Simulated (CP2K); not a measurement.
# SiH3Br (SMILES [H][Si]([H])([H])Br): KT2/DZVP-MOLOPT-SCAN-GTH (core potential, ngrids 4)

Aim: the energy change on altering one bond length of SiH3Br at KT2/DZVP-MOLOPT-SCAN-GTH (core potential, ngrids 4), from 2 runs. 

The results are computed with CP2K 2026.2.

**What is known from experiment.**

All values here refer to gaseous SiH₃Br and are taken from reference compilations.

Microwave spectroscopy gives the Si–Br bond length. One compilation lists 2.210 Å [4]; another lists 2.209 Å [3], an old value that is labelled as an equilibrium length but is probably an effective one. An effective length includes zero-point motion and would normally exceed the minimum-energy distance by a few thousandths of an ångström, more than the difference between the two entries.

Four of the molecule's six fundamentals, all from vibrational spectroscopy, are given here. The two Si–H stretches nearly coincide, with the symmetric ν₁ (a₁) at 2200 cm⁻¹ and the degenerate ν₄ (e) at 2196 cm⁻¹ [2]. The symmetric SiH₃ deformation ν₂ (a₁) lies at 930 cm⁻¹, and the Si–Br stretch ν₃ (a₁) at 430 cm⁻¹ [2]. These are observed transitions, not harmonic frequencies. Anharmonicity matters most for the Si–H stretches, whose harmonic wavenumbers lie higher by roughly 80 cm⁻¹, far more than the separation of ν₁ and ν₄.

Gas-phase measurement of the electric dipole moment gives a total of 1.33 ± 0.03 D [1].

Photoelectron spectroscopy of the gas gives a Si 2p binding energy of 108.0 eV [5], quoted as one energy for the 2p level as a whole.

Sources

[1] a printed reference work, on gas-phase electric dipole moments of inorganic molecules
[2] a printed reference work, on vibrational frequencies of small polyatomic molecules
[3] a printed reference work, on microwave rotational spectra and molecular bond lengths
[4] a printed reference work, on gas-phase molecular structures of inorganic molecules
[5] a printed reference work, on core-level binding energies from photoelectron spectroscopy

The runs below aren't set against these values.

### 1 The system as given

SiH3Br has 5 atoms, charge 0, and is taken as a singlet. As SMILES, `[H][Si]([H])([H])Br`. The coordinates come from a GFN2-xTB relaxation.

Bond lengths: Si1–Br2 2.210 Å, Si1–H3 1.454 Å, Si1–H4 1.454 Å, Si1–H5 1.453 Å. Angles: Br2–Si1–H3 105.6°, Br2–Si1–H4 105.6°, Br2–Si1–H5 105.7°, H3–Si1–H4 113.0°, H3–Si1–H5 113.0°, H4–Si1–H5 113.0°.

### 2 The charge distribution at KT2/DZVP-MOLOPT-SCAN-GTH (core potential, ngrids 4)

File calc.inp:

```
&GLOBAL
  PROJECT calc
  RUN_TYPE ENERGY_FORCE
  PRINT_LEVEL MEDIUM
&END GLOBAL
&FORCE_EVAL
  METHOD Quickstep
  &DFT
    BASIS_SET_FILE_NAME BASIS_MOLOPT_UZH
    POTENTIAL_FILE_NAME POTENTIAL_UZH
    &QS
      METHOD GAPW_XC
      EPS_DEFAULT 1.0E-10
    &END QS
    &MGRID
      CUTOFF 280
      REL_CUTOFF 60
      NGRIDS 4
    &END MGRID
    &POISSON
      PERIODIC NONE
      POISSON_SOLVER MT
      &MT
        ALPHA 7
        REL_CUTOFF 1.5
      &END MT
    &END POISSON
    &SCF
      SCF_GUESS ATOMIC
      EPS_SCF 5.0E-07
      MAX_SCF 40
      &OT
        MINIMIZER DIIS
        PRECONDITIONER FULL_SINGLE_INVERSE
      &END OT
      &OUTER_SCF
        EPS_SCF 5.0E-07
        MAX_SCF 5
      &END OUTER_SCF
    &END SCF
    &XC
      &XC_FUNCTIONAL
        &GGA_XC_KT2
        &END GGA_XC_KT2
      &END XC_FUNCTIONAL
    &END XC
    &LOCALIZE
      METHOD CRAZY
      OPERATOR BERRY
      EPS_LOCALIZATION 1.0E-5
      &PRINT
        &WANNIER_CENTERS
          IONS+CENTERS T
          FILENAME =centres.xyz
        &END WANNIER_CENTERS
        &WANNIER_SPREADS
          FILENAME =spreads.txt
        &END WANNIER_SPREADS
      &END PRINT
    &END LOCALIZE
    &PRINT
      &MOMENTS
        PERIODIC F
        REFERENCE COM
        MAX_MOMENT 2
      &END MOMENTS
      &MO_CUBES
        NLUMO 1
        NHOMO -1
        WRITE_CUBE F
      &END MO_CUBES
      &LOWDIN ON
      &END LOWDIN
      &HIRSHFELD OFF
      &END HIRSHFELD
      &EEQ_CHARGES ON
      &END EEQ_CHARGES
      &OVERLAP_CONDITION ON
      &END OVERLAP_CONDITION
    &END PRINT
  &END DFT
  &SUBSYS
    &CELL
      ABC 10.7 11 11.2
      PERIODIC NONE
    &END CELL
    &COORD
      Si    -0.001670     0.001880    -0.207420
      Br     0.013160    -0.019750     2.002820
      H      1.396060     0.010900    -0.606440
      H     -0.707900     1.215780    -0.582090
      H     -0.699650    -1.208820    -0.606880
    &END COORD
    &TOPOLOGY
      &CENTER_COORDINATES
      &END CENTER_COORDINATES
    &END TOPOLOGY
    &KIND Si
      BASIS_SET DZVP-MOLOPT-SCAN-GTH-q4
      POTENTIAL GTH-PBE-q4
    &END KIND
    &KIND Br
      BASIS_SET DZVP-MOLOPT-SCAN-GTH-q7
      POTENTIAL GTH-PBE-q7
    &END KIND
    &KIND H
      BASIS_SET DZVP-MOLOPT-SCAN-GTH-q1
      POTENTIAL GTH-PBE-q1
    &END KIND
  &END SUBSYS
  &PRINT
    &FORCES ON
    &END FORCES
  &END PRINT
&END FORCE_EVAL
```

Launch:

```
$ OMP_NUM_THREADS=1 cp2k.psmp -i calc.inp > calc.out 2>&1
```

Log:

```text
CP2K| version string:                                       CP2K version 2026.2
[...]
 GLOBAL| Method name                                                        CP2K
[...]
 GLOBAL| Run type                                                   ENERGY_FORCE
[...]
 DFT| Spin restricted Kohn-Sham (RKS) calculation                            RKS
 DFT| Multiplicity                                                             1
[...]
 DFT| Charge                                                                   0
[...]
 FUNCTIONAL| GGA_XC_KT2:
[...]
 QS| Method:                                                             GAPW_XC
[...]
 QS| Density cutoff [a.u.]:                                                140.0
[...]
 QS| Relative density cutoff [a.u.]:                                        30.0
[...]
                             - Atoms:                                          5
[...]
                             - Spherical basis functions:                     41
[...]
 Number of electrons:                                                         14
[...]
     1 OT DIIS     0.80E-01    1.3     0.17619298       -18.6041380575 -1.86E+01
[...]
    19 OT DIIS     0.80E-01    1.2     0.00000023       -19.0867222294 -6.45E-12
  *** SCF run converged in    19 steps ***
[...]
  Overlap energy of the core charge distribution:               0.00000006115765
  Self energy of the core charge distribution:                -42.09829544395249
  Core Hamiltonian energy:                                     10.00677143911091
  Hartree energy:                                              17.85041371161428
  Exchange-correlation energy:                                 -4.80173472291929
[...]
                     Mulliken Population Analysis
 #  Atom  Element  Kind  Atomic population                           Net charge
       1     Si       1          3.626358                              0.373642
       2     Br       2          7.218365                             -0.218365
       3     H        3          1.051732                             -0.051732
       4     H        3          1.051758                             -0.051758
       5     H        3          1.051786                             -0.051786
 # Total charge                             14.000000                 -0.000000
[...]
 HOMO - LUMO gap [eV] :    5.918980
 ENERGY| Total FORCE_EVAL ( QS ) energy [hartree]            -19.086722229400117
 FORCES| Atomic forces [hartree/bohr]
 FORCES|   Atom     x               y               z               |f|
 FORCES|      1  1.84726463E-04 -5.98142444E-05  1.13636352E-02   1.13652939E-02
 FORCES|      2 -1.77519028E-05 -5.17783860E-05  3.32882848E-03   3.32927848E-03
 FORCES|      3  3.11745115E-03  5.49535513E-05 -4.94207048E-03   5.84342213E-03
 FORCES|      4 -1.62739739E-03  2.84944063E-03 -4.84223675E-03   5.84935816E-03
 FORCES|      5 -1.64178485E-03 -2.78782695E-03 -4.88948476E-03   5.86297688E-03
 FORCES| Sum     1.52434756E-05  4.97459430E-06  1.86716612E-05
 FORCES| Total atomic force                                       2.46118075E-05
[...]
```

It also wrote spreads.txt:

```text
7
1_0
     1      4.10775458      3.85842373
     2      4.16372924      3.89670664
     3      4.06999360      3.79949024
     4      4.10989797      3.86004516
     5      3.28941146      3.12658761
     6      3.28523689      3.12476303
     7      3.28443424      3.12406743
 Total    26.3104579730   24.7900838404
```

It took 25 s on 1 thread of Arm Neoverse V2, shared host; peak memory 0.8 GiB.

Atomic charges (e):

```tsv
atom	Mulliken	Löwdin
Si1	+0.374	+0.254
Br2	-0.218	+0.115
H3	-0.052	-0.123
H4	-0.052	-0.123
H5	-0.052	-0.123
```

### 3 The distorted shape at the same level

File mol.inp:

```
&global
    project mol
    run_type ENERGY_FORCE
    print_level MEDIUM
&end global
&force_eval
    method Quickstep
    &dft
        basis_set_file_name BASIS_MOLOPT_UZH
        potential_file_name POTENTIAL_UZH
        charge 0
        multiplicity 1
        &qs
            method GAPW_XC
            eps_default 1.0E-10
        &end qs
        ! plane-wave cutoff in Ry
        &mgrid
            cutoff 280
            rel_cutoff 60
            ngrids 4
        &end mgrid
        &poisson
            periodic NONE
            poisson_solver MT
            &mt
                alpha 7
                rel_cutoff 1.5
            &end mt
        &end poisson
        &scf
            scf_guess ATOMIC
            eps_scf 5.0E-07
            max_scf 40
            &ot ON
                minimizer DIIS
                preconditioner FULL_SINGLE_INVERSE
            &end ot
            &outer_scf
                eps_scf 5.0E-07
                max_scf 5
            &end outer_scf
        &end scf
        &xc
            &xc_functional
                &gga_xc_kt2
                &end gga_xc_kt2
            &end xc_functional
        &end xc
        &localize
            method CRAZY
            operator BERRY
            eps_localization 1.0E-5
            ! extra output
            &print
                &wannier_centers
                    ions+centers T
                    filename =centres.xyz
                &end wannier_centers
                &wannier_spreads
                    filename =spreads.txt
                &end wannier_spreads
            &end print
        &end localize
        &print
            &moments
                periodic F
                reference COM
                max_moment 2
            &end moments
            &mo_cubes
                nlumo 1
                nhomo -1
                write_cube F
            &end mo_cubes
            &lowdin ON
            &end lowdin
            &hirshfeld OFF
            &end hirshfeld
            &eeq_charges ON
            &end eeq_charges
            &overlap_condition ON
            &end overlap_condition
        &end print
    &end dft
    ! atoms, cell and kinds
    &subsys
        ! box in angstrom
        &cell
            abc [angstrom] 11 11 11.3
            periodic NONE
        &end cell
        &coord
            Si    -0.281199     0.000076    -0.127621
            Br    -0.266369    -0.021554     2.082619
            H      1.396060     0.010900    -0.606440
            H     -0.987429     1.213976    -0.502291
            H     -0.979179    -1.210624    -0.527081
        &end coord
        &topology
            &center_coordinates
            &end center_coordinates
        &end topology
        &kind Si
            basis_set DZVP-MOLOPT-SCAN-GTH-q4
            potential GTH-PBE-q4
        &end kind
        &kind Br
            basis_set DZVP-MOLOPT-SCAN-GTH-q7
            potential GTH-PBE-q7
        &end kind
        &kind H
            basis_set DZVP-MOLOPT-SCAN-GTH-q1
            potential GTH-PBE-q1
        &end kind
    &end subsys
    &print
        &forces ON
        &end forces
    &end print
&end force_eval
```

Launch:

```
$ OMP_NUM_THREADS=1 cp2k.psmp -i mol.inp > mol.out 2>&1
```

Log, cut to the lines that bear on the results:

```text
CP2K| version string:                                       CP2K version 2026.2
[...]
 GLOBAL| Method name                                                        CP2K
[...]
 GLOBAL| Run type                                                   ENERGY_FORCE
[...]
 DFT| Spin restricted Kohn-Sham (RKS) calculation                            RKS
 DFT| Multiplicity                                                             1
[...]
 DFT| Charge                                                                   0
[...]
 FUNCTIONAL| GGA_XC_KT2:
[...]
 QS| Method:                                                             GAPW_XC
[...]
 QS| Density cutoff [a.u.]:                                                140.0
[...]
 QS| Relative density cutoff [a.u.]:                                        30.0
[...]
                             - Atoms:                                          5
[...]
                             - Spherical basis functions:                     41
[...]
 Number of electrons:                                                         14
[...]
     1 OT DIIS     0.80E-01    1.4     0.18548686       -18.4997592534 -1.85E+01
[...]
    20 OT DIIS     0.80E-01    1.3     0.00000035       -19.0682921170 -5.71E-12
  *** SCF run converged in    20 steps ***
[...]
  Overlap energy of the core charge distribution:               0.00000004163258
  Self energy of the core charge distribution:                -42.09829544395249
  Core Hamiltonian energy:                                      9.87392881018135
  Hartree energy:                                              17.94583233912144
  Exchange-correlation energy:                                 -4.74930902348714
[...]
                     Mulliken Population Analysis
 #  Atom  Element  Kind  Atomic population                           Net charge
       1     Si       1          3.701864                              0.298136
       2     Br       2          7.206649                             -0.206649
       3     H        3          0.998518                              0.001482
       4     H        3          1.046472                             -0.046472
       5     H        3          1.046497                             -0.046497
[...]
 HOMO - LUMO gap [eV] :    5.845925
 ENERGY| Total FORCE_EVAL ( QS ) energy [hartree]            -19.068292117046379
[...]
```

It also wrote spreads.txt:

```text
7
1_0
     1      4.10547671      3.86137483
     2      4.21218411      3.94700654
     3      4.07992723      3.81414292
     4      4.10743434      3.86277248
     5      4.07319391      3.82408313
     6      3.30475020      3.14607003
     7      3.30401550      3.14542989
 Total    27.1869819966   25.6008798234
```

Run time: 29 s. Hardware: 1 thread of Arm Neoverse V2, shared host; peak memory 0.86 GiB.

Atomic charges (e):

```tsv
atom	Mulliken	Löwdin
Si1	+0.298	+0.177
Br2	-0.207	+0.112
H3	+0.001	-0.037
H4	-0.046	-0.126
H5	-0.046	-0.126
```

### 4 What came out

At KT2/DZVP-MOLOPT-SCAN-GTH (core potential, ngrids 4):

| quantity | value |
| --- | --- |
| first shape: total energy | -19.08672 Eh |
| first shape: dipole moment | 1.63 D |
| first shape: HOMO energy | -7.02 eV |
| first shape: LUMO energy | -1.10 eV |
| first shape: HOMO–LUMO gap | 5.92 eV |
| first shape: largest force on an atom | 0.584 eV/Å |
| distorted shape: total energy | -19.06829 Eh |
| distorted shape: dipole moment | 1.50 D |
| distorted shape: HOMO energy | -6.96 eV |
| distorted shape: LUMO energy | -1.11 eV |
| distorted shape: HOMO–LUMO gap | 5.85 eV |
| distorted shape: largest force on an atom | 3.018 eV/Å |
| energy change with the Si1–H3 bond stretched from 1.454 to 1.744 Å | 0.502 eV |

With the Si1–H3 bond stretched from 1.454 to 1.744 Å the energy rises by 0.50 eV (48.4 kJ/mol). The first shape isn't relaxed at this level, so the change isn't measured from a minimum. The largest force (first shape) is 0.58 eV/Å: the shape isn't a stationary point for this species at this level.
